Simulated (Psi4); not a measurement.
# C2HF3 (trifluoroethylene) at BLYP/def2-SVPD

Aim: the vertical singlet–triplet gap of C2HF3 (trifluoroethylene) at BLYP/def2-SVPD, from 2 runs. 

Program for the calculation: Psi4 1.11.

1 further run of the same task is left out (set aside as unsound or not needed).

**Experimental background.**

A reference work gives 0 K onsets for three dissociative photoionization channels of the gas. Formation of CHF₂⁺ + CF begins at 13.856 ± 0.007 eV, of CF⁺ + CHF₂ at 14.16 ± 0.03 eV, and of CHF⁺ + CF₂ at 14.54 ± 0.02 eV [1]. The first two channels give the same pair of fragments, which requires an atom to migrate between the carbons before the C–C bond breaks, and differ only in which fragment carries the charge, so their separation of 0.30 eV is the amount by which the ionisation energy of CF exceeds that of CHF₂. All three onsets include zero-point energy. The fragments hold less of it than the parent molecule, which places the onsets below purely electronic reaction energies by roughly 0.1–0.3 eV, more than the quoted uncertainties.

The gas-phase enthalpy of formation derived from photoionization onsets is −494.6 ± 4.8 kJ/mol at 0 K and −499.9 ± 4.8 kJ/mol at 298 K [1]. These are one determination expressed at two temperatures, not two independent results.

Reference works also give a first ionisation potential of 10.14 eV [2] and a proton affinity of 699.4 kJ/mol [3], the latter being the enthalpy released when the molecule takes up a proton.

For the magnitude of the electric dipole moment, two reference works give 1.32 D [4] and 1.40 D [5], a difference of 0.08 D, or about 6%. The higher value carries a lower accuracy grade in its source.

Sources

[1] a printed reference work, on dissociative photoionization thermochemistry of fluorinated ethenes
[2] a printed reference work, on ionization potentials of molecular species
[3] a printed reference work, on gas-phase proton affinities of small molecules
[4] a printed reference work, on electric dipole moments of small molecules
[5] a printed reference work, on selected electric dipole moments of small molecules

This is context; the session makes no direct comparison.

## Step 1: Starting point

C2HF3: 6 atoms, total charge 0, spin state singlet. SMILES: `FC=C(F)F`. The shape is that of a PBE0-D4/def2-TZVP optimisation.

Bond lengths: F1–C2 1.332 Å, C2–C3 1.320 Å, C3–F4 1.308 Å, C3–F5 1.312 Å, C2–H6 1.080 Å. Angles: F1–C2–C3 120.8°, C2–C3–F4 125.2°, C2–C3–F5 122.9°, F4–C3–F5 111.9°, F1–C2–H6 116.4°, C3–C2–H6 122.8°.

## Step 2: The energy at BLYP/def2-SVPD

run.py reads:

```python
import psi4

psi4.set_memory('1600 MB')
psi4.set_num_threads(1)
psi4.set_output_file('output.dat', False)

geom = psi4.geometry("""
0 1
F     -1.67429735    -1.46567158     2.47913170
C     -0.66764024     0.34317426     1.04615238
C      0.64760914    -0.22922378    -0.99512978
F      1.09188375    -2.52108362    -1.80525537
F      1.67335248     1.48721446    -2.46250211
H     -0.99135032     2.26464779     1.65048680
units bohr
symmetry c1
no_reorient
no_com
""")

psi4.set_options({
    'basis': 'def2-SVPD',
    'puream': True,
    'e_convergence': 1e-09,
    'd_convergence': 1e-08,
    'scf_type': 'pk',
    'dft_radial_points': 99,
    'dft_spherical_points': 590,
})

energy_value, wavefunction = psi4.energy('blyp', molecule=geom, return_wfn=True)
psi4.oeprop(wavefunction, 'LOWDIN_CHARGES', 'WIBERG_LOWDIN_INDICES', 'QUADRUPOLE', title='BLYP')
print(f'blyp energy: {energy_value:.10f} Eh')
```

The run is started by

```
$ python run.py
```

output.dat:

```text
[...]
  Running in c1 symmetry.
[...]
  Nuclear repulsion =  173.973934946271527
[...]
  Multiplicity = 1
[...]
  Nalpha       = 20
  Nbeta        = 20
[...]
    Number of basis functions: 117
[...]
   @RKS iter   1:  -375.82835512075951    5.69376e-02   4.95990e-03 ADIIS/DIIS
[...]
   @RKS iter  12:  -375.98459886737891   -3.52429e-11   5.33036e-09 DIIS
[...]
    Orbital Energies [Eh]
    ---------------------
    Doubly Occupied:
       1A    -24.363759     2A    -24.362874     3A    -24.338253
       4A    -10.103321     5A    -10.022848     6A     -1.192299
       7A     -1.134526     8A     -1.126064     9A     -0.715533
      10A     -0.591703    11A     -0.546881    12A     -0.527176
      13A     -0.487412    14A     -0.474317    15A     -0.417671
      16A     -0.414468    17A     -0.406421    18A     -0.387059
      19A     -0.349775    20A     -0.229152
[...]
  @RKS Final Energy:  -375.98459886737891
   => Energetics <=
    Nuclear Repulsion Energy =            173.9739349462715268
    One-Electron Energy =                -865.0397769703015456
    Two-Electron Energy =                 357.5454332001430089
    DFT Exchange-Correlation Energy =     -42.4641900434919464
    Empirical Dispersion Energy =           0.0000000000000000
    VV10 Nonlocal Energy =                  0.0000000000000000
    Total Energy =                       -375.9845988673789066
[...]
 Multipole Moments:
 ------------------------------------------------------------------------------------
     Multipole            Electronic (a.u.)      Nuclear  (a.u.)        Total (a.u.)
 ------------------------------------------------------------------------------------
 L = 1.  Multiply by 2.5417464519 to convert [e a0] to [Debye]
 Dipole X            :         -8.7465931            8.7069130           -0.0396801
 Dipole Y            :         20.0051276          -19.5475160            0.4576116
 Dipole Z            :         14.2278241          -14.1410096            0.0868144
 Magnitude           :                                                    0.4674608
 L = 2.  Multiply by 1.3450342976 to convert [e a0^2] to [Debye ang]
 Quadrupole XX       :        -87.4184475           67.3339343          -20.0845132
 Quadrupole XY       :        -15.9997187           15.1984188           -0.8012998
[...]
```

Standard output:

```text
blyp energy: -375.9845988674 Eh
```

It took 31 s on 1 thread of Intel Xeon Platinum 8259CL at 2.50GHz (Skylake/Cascade Lake), shared host; peak memory 0.69 GiB.

## Step 3: The triplet: energy and forces at UBLYP/def2-SVPD

input.inp reads:

```
memory 1600 MB

molecule molecule1 {
  0 3
  F     -1.67429735    -1.46567158     2.47913170
  C     -0.66764024     0.34317426     1.04615238
  C      0.64760914    -0.22922378    -0.99512978
  F      1.09188375    -2.52108362    -1.80525537
  F      1.67335248     1.48721446    -2.46250211
  H     -0.99135032     2.26464779     1.65048680
  units au
  symmetry c1
  no_reorient
  no_com
}

set {
  basis def2-SVPD
  reference uks
  puream true
  e_convergence 1e-09
  d_convergence 1e-08
  scf_type pk
  dft_radial_points 99
  dft_spherical_points 590
  maxiter 200
}

energy_value, wavefunction = gradient('blyp', return_wfn=True)
oeprop(wavefunction, 'MULLIKEN_CHARGES', 'WIBERG_LOWDIN_INDICES', 'MAYER_INDICES')
```

The run is started by

```
$ psi4 input.inp input.out -n 1
```

input.out, cut to the lines that bear on the results:

```text
[...]
  Running in c1 symmetry.
[...]
  Nuclear repulsion =  173.973934946271527
[...]
  Multiplicity = 3
[...]
  Nalpha       = 21
  Nbeta        = 19
[...]
    Number of basis functions: 117
[...]
   @UKS iter   1:  -375.66060106829372    2.24692e-01   4.70558e-03 ADIIS/DIIS
[...]
   @UKS iter  14:  -375.81284272725071   -7.38964e-13   3.68378e-09 DIIS
[...]
   @S^2 Observed:                2.004359269E+00
[...]
  @UKS Final Energy:  -375.81284272725071
   => Energetics <=
    Nuclear Repulsion Energy =            173.9739349462715268
    One-Electron Energy =                -864.8104034314785622
    Two-Electron Energy =                 357.5308501282472662
    DFT Exchange-Correlation Energy =     -42.5072243702909844
    Empirical Dispersion Energy =           0.0000000000000000
    VV10 Nonlocal Energy =                  0.0000000000000000
    Total Energy =                       -375.8128427272507111
[...]
 Multipole Moments:
 ------------------------------------------------------------------------------------
     Multipole            Electronic (a.u.)      Nuclear  (a.u.)        Total (a.u.)
 ------------------------------------------------------------------------------------
 L = 1.  Multiply by 2.5417464519 to convert [e a0] to [Debye]
 Dipole X            :         -8.7887055            8.7069130           -0.0817925
 Dipole Y            :         19.9041665          -19.5475160            0.3566505
 Dipole Z            :         14.2863004          -14.1410096            0.1452908
 Magnitude           :                                                    0.3936991
[...]
  -Total Gradient:
     Atom            X                  Y                   Z
    ------   -----------------  -----------------  -----------------
       1        0.003083131766     0.015551542271    -0.003808511384
       2        0.105435157545    -0.070353016218    -0.165083198419
       3       -0.099646944599     0.054298122053     0.155330574584
       4       -0.002916850306     0.039648470800     0.006723943605
       5       -0.008889781686    -0.031132194090     0.011766770189
       6        0.002930357435    -0.008015046587    -0.004922190227
[...]
  Mulliken Charges: (a.u.)
   Center  Symbol    Alpha    Beta     Spin     Total
       1     F     4.74583  4.62116  0.12468 -0.36699
       2     C     3.27364  2.31980  0.95385  0.40656
       3     C     2.92806  2.10674  0.82132  0.96520
[...]
```

Wall time 69 s (1 thread of Intel Xeon Platinum 8259CL at 2.50GHz (Skylake/Cascade Lake), shared host); peak memory 0.69 GiB.

## Step 4: Outcome

Level: BLYP/def2-SVPD.

| quantity | value |
| --- | --- |
| singlet: total energy | -375.98460 Eh |
| singlet: dipole moment | 1.19 D |
| singlet: HOMO energy | -6.24 eV |
| singlet: LUMO energy | -0.61 eV |
| singlet: HOMO–LUMO gap | 5.62 eV |
| triplet: total energy | -375.81284 Eh |
| triplet: dipole moment | 1.00 D |
| triplet: HOMO energy (highest over α and β) | -1.58 eV |
| triplet: ⟨S²⟩ | 2.004 |
| triplet: largest force on an atom | 10.703 eV/Å |
| vertical energy of the triplet above the singlet | 4.674 eV |

**Reading.** At this shape the triplet lies 4.67 eV (108 kcal/mol) above the singlet. Mulliken charges (triplet) run from -0.39 on F4 to +0.97 on C3; in a basis this large or diffuse they mean little.
